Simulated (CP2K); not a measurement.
# C2F4 (tetrafluoroethylene): PM3

What is the vertical singlet–triplet gap of C2F4 (tetrafluoroethylene) at PM3? 

Program for the calculation: CP2K 2026.2.

1 further run of the same task is left out (set aside as unsound or not needed).

**Experimental background.**

Tetrafluoroethylene, C₂F₄: measured energies and geometry of the free molecule

These values for gaseous C₂F₄ come from reference works. Dissociative photoionization gives 0 K onsets of 13.717 ± 0.007 eV for CF₃⁺ + CF, 13.740 ± 0.01 eV for CF⁺ + CF₃ and 14.16 ± 0.04 eV for CF₂⁺ + CF₂ [1]. The first two channels differ only in which fragment carries the charge, so their separation of 0.023 eV is the difference between the ionization energies of CF and CF₃. The 0 K onset for CF⁺ + CF₂ + F is 17.39 ± 0.06 eV [1]. It lies 3.65 eV above that for CF⁺ + CF₃, which corresponds to the energy needed to remove F from CF₃. Loss of F from excited states, giving C₂F₃⁺, sets in at 15.88 ± 0.03 eV [1]; this onset is better taken as an upper limit to the ground-state reaction energy than as that energy itself.

The first ionization potential is 10.12 eV [2], close to the well-known adiabatic value. A vertical energy calculated at the neutral geometry lies higher, because the C=C bond lengthens on ionization.

The C–F bond length from gas electron diffraction is 1.319 Å [5]. The F–C–F angle is given as 112.4° [4] and as 114° [3]; the latter is an older, rounded value, and the former is preferred.

The compiled formation enthalpies are doubtful. They are −155.5 kcal/mol at 298.15 K and −154.68 kcal/mol at 0 K [7], and −650.6 kJ/mol [6], which is the 298.15 K value in other units and not independent support. All are old and not negative enough: the usual room-temperature value is now about −675 kJ/mol.

Sources

[1] a printed reference work, on dissociative photoionization thermochemistry of fluorinated ethenes
[2] a printed reference work, on ionization potentials of molecular species
[3] a printed reference work, on bond angles and electron pair repulsion in molecules
[4] a printed reference work, on molecular geometry and bond angles from electron pair domains
[5] a printed reference work, on gas-phase molecular structures of organic and organometallic molecules
[6] a printed reference work, on thermochemistry of gases and solids in plasma processing
[7] a printed reference work, on thermochemical properties of small carbon compounds

The runs below aren't set against these values.

## Step 1: The system as given

C2F4: 6 atoms, total charge 0, spin state singlet. SMILES: `FC(F)=C(F)F`. Geometry: relaxed at PBE0-D4/def2-TZVP.

Bond lengths: F1–C2 1.310 Å, C2–F3 1.310 Å, C2–C4 1.320 Å, C4–F5 1.310 Å, C4–F6 1.310 Å. Angles: F1–C2–F3 113.3°, F1–C2–C4 123.4°, F3–C2–C4 123.4°, C2–C4–F5 123.4°, C2–C4–F6 123.4°, F5–C4–F6 113.3°.

## Step 2: A single-point energy at PM3

Input file molecule.xyz:

```xyz
6

F      1.169200    -1.134500    -0.708000
C      0.202500    -0.640200     0.025700
F     -0.337500    -1.520600     0.832300
C     -0.188400     0.618800    -0.041100
F      0.351500     1.499300    -0.847600
F     -1.155200     1.113100     0.692600
```

Input file mol.inp:

```
&GLOBAL
  PROJECT mol
  RUN_TYPE ENERGY
  PRINT_LEVEL MEDIUM
&END GLOBAL

&FORCE_EVAL
  METHOD QS
  &DFT
    CHARGE 0
    MULTIPLICITY 1
    &QS
      METHOD PM3
      EPS_DEFAULT 1.0E-10
      &SE
        &COULOMB
          CUTOFF [angstrom] 50
          RC_RANGE [angstrom] 0
        &END COULOMB
        &EXCHANGE
          CUTOFF [angstrom] 50
          RC_RANGE [angstrom] 0
        &END EXCHANGE
      &END SE
    &END QS
    &POISSON
      PERIODIC NONE
      POISSON_SOLVER ANALYTIC
    &END POISSON
    &SCF
      SCF_GUESS ATOMIC
      EPS_SCF 1.0E-07
      MAX_SCF 150
      ADDED_MOS 2
      &DIAGONALIZATION
        ALGORITHM STANDARD
      &END DIAGONALIZATION
      &MIXING
        METHOD DIRECT_P_MIXING
        ALPHA 0.4
      &END MIXING
    &END SCF
    &PRINT
      &MOMENTS
        PERIODIC F
        REFERENCE COM
        MAX_MOMENT 1
      &END MOMENTS
      &MO ON
        ENERGIES T
        OCCUPATION_NUMBERS T
        NDIGITS 6
        &EACH
          QS_SCF 0
        &END EACH
        ADD_LAST NUMERIC
      &END MO
      &HIRSHFELD OFF
      &END HIRSHFELD
    &END PRINT
  &END DFT
  &SUBSYS
    &CELL
      ABC [angstrom] 12.3 13 11.7
      PERIODIC NONE
    &END CELL
    &TOPOLOGY
      COORD_FILE_NAME molecule.xyz
      COORD_FILE_FORMAT XYZ
      &CENTER_COORDINATES
      &END CENTER_COORDINATES
    &END TOPOLOGY
  &END SUBSYS
&END FORCE_EVAL
```

Started as:

```console
$ OMP_NUM_THREADS=1 cp2k.psmp -i mol.inp > mol.out 2>&1
```

The program printed:

```text
CP2K| version string:                                       CP2K version 2026.2
[...]
 GLOBAL| Method name                                                        CP2K
[...]
 GLOBAL| Run type                                                         ENERGY
[...]
                             - Atoms:                                          6
[...]
                             - Spherical basis functions:                     24
[...]
 Number of electrons:                                                         36
[...]
     1 P_Mix/Diag. 0.40E+00    0.0     0.56390733       -68.3324427538 -6.83E+01
[...]
    14 DIIS/Diag.  0.72E-07    0.0     0.00000007       -73.4166150826 -2.73E-12
  *** SCF run converged in    14 steps ***
  Core-core repulsion energy [eV]:                           3018.81360635293049
  Core Hamiltonian energy [eV]:                             -3418.50294841512914
  Two-electron integral energy [eV]:                        -3196.15670480017980
  Electronic energy [eV]:                                   -5016.58130081521904
  Total energy [eV]:                                        -1997.76769446228877
  Atomic reference energy [eV]:                              1990.62608382940061
  Heat of formation [kcal/mol]:                              -164.68946664482840
[...]
 SE_DIPOLE| Moment [Debye]         -0.00033515       0.00019292       0.00022013
 SE_DIPOLE| Derivative [a.u.]       0.00000000       0.00000000       0.00000000
 ENERGY| Total FORCE_EVAL ( QS ) energy [hartree]            -73.416615082622769
[...]
```

Run time: 0.26 s. Hardware: 1 thread of Arm Neoverse V1, shared host.

## Step 3: The triplet at the same level

molecule.xyz is that of step 2.

Input file mol.inp:

```
&GLOBAL
   PROJECT_NAME mol
   RUN_TYPE ENERGY
   PRINT_LEVEL MEDIUM
&END GLOBAL

&FORCE_EVAL
   METHOD QS
   &DFT
      CHARGE 0
      MULTIPLICITY 3
      LSD T
      # Quickstep
      &QS
         METHOD PM3
         EPS_DEFAULT 1.0E-10
         &SE
            &COULOMB
               CUTOFF [angstrom] 50
               RC_RANGE [angstrom] 0
            &END COULOMB
            &EXCHANGE
               CUTOFF [angstrom] 50
               RC_RANGE [angstrom] 0
            &END EXCHANGE
         &END SE
      &END QS
      &POISSON
         PERIODIC NONE
         POISSON_SOLVER ANALYTIC
      &END POISSON
      &SCF
         SCF_GUESS ATOMIC
         EPS_SCF 1.0E-07
         MAX_SCF 150
         ADDED_MOS 2
         &DIAGONALIZATION
            ALGORITHM STANDARD
         &END DIAGONALIZATION
         &MIXING
            METHOD DIRECT_P_MIXING
            ALPHA 0.4
         &END MIXING
      &END SCF
      &PRINT
         &MOMENTS
            PERIODIC F
            REFERENCE COM
            MAX_MOMENT 1
         &END MOMENTS
         &MO ON
            ENERGIES T
            OCCUPATION_NUMBERS T
            NDIGITS 6
            &EACH
               QS_SCF 0
            &END EACH
            ADD_LAST NUMERIC
         &END MO
         &HIRSHFELD OFF
         &END HIRSHFELD
      &END PRINT
   &END DFT
   &SUBSYS
      &CELL
         ABC [angstrom] 12.3 13 11.7
         PERIODIC NONE
      &END CELL
      &TOPOLOGY
         COORD_FILE_NAME molecule.xyz
         COORD_FILE_FORMAT XYZ
         &CENTER_COORDINATES
         &END CENTER_COORDINATES
      &END TOPOLOGY
   &END SUBSYS
&END FORCE_EVAL
```

Started as:

```console
$ OMP_NUM_THREADS=1 cp2k.psmp -i mol.inp > mol.out 2>&1
```

The program printed:

```text
CP2K| version string:                                       CP2K version 2026.2
[...]
 GLOBAL| Method name                                                        CP2K
[...]
 GLOBAL| Run type                                                         ENERGY
[...]
                             - Atoms:                                          6
[...]
                             - Spherical basis functions:                     24
[...]
 Number of electrons:                                                         19
[...]
     1 P_Mix/Diag. 0.40E+00    0.0     0.38451936       -68.3324427538 -6.83E+01
[...]
    23 DIIS/Diag.  0.31E-07    0.0     0.00000005       -73.3092300338 -2.84E-14
  *** SCF run converged in    23 steps ***
  Core-core repulsion energy [eV]:                           3018.81360635293049
  Core Hamiltonian energy [eV]:                             -3425.85859558332595
  Two-electron integral energy [eV]:                        -3175.60121889341781
  Electronic energy [eV]:                                   -5013.65920503003508
  Total energy [eV]:                                        -1994.84559867710436
  Atomic reference energy [eV]:                              1990.62608382940061
  Heat of formation [kcal/mol]:                               -97.30433168228316
[...]
 SE_DIPOLE| Moment [Debye]         -0.00047385       0.00016029       0.00024139
 SE_DIPOLE| Derivative [a.u.]       0.00000000       0.00000000       0.00000000
 ENERGY| Total FORCE_EVAL ( QS ) energy [hartree]            -73.309230033755426
[...]
```

Wall time 0.3 s (1 thread of Arm Neoverse V1, shared host).

## Step 4: Summary of results

Level: PM3.

```
                                        quantity            value
                           singlet: total energy     -73.41662 Eh
                          singlet: dipole moment           0.00 D
                            singlet: HOMO energy        -10.86 eV
                            singlet: LUMO energy         -0.51 eV
                          singlet: HOMO–LUMO gap         10.35 eV
                      singlet: heat of formation  -164.7 kcal/mol
                           triplet: total energy     -73.30923 Eh
                          triplet: dipole moment           0.00 D
     triplet: HOMO energy (highest over α and β)         -8.08 eV
      triplet: LUMO energy (lowest over α and β)         -2.66 eV
                      triplet: heat of formation   -97.3 kcal/mol
vertical energy of the triplet above the singlet         2.922 eV
```

At this shape the triplet lies 2.92 eV (67 kcal/mol) above the singlet.
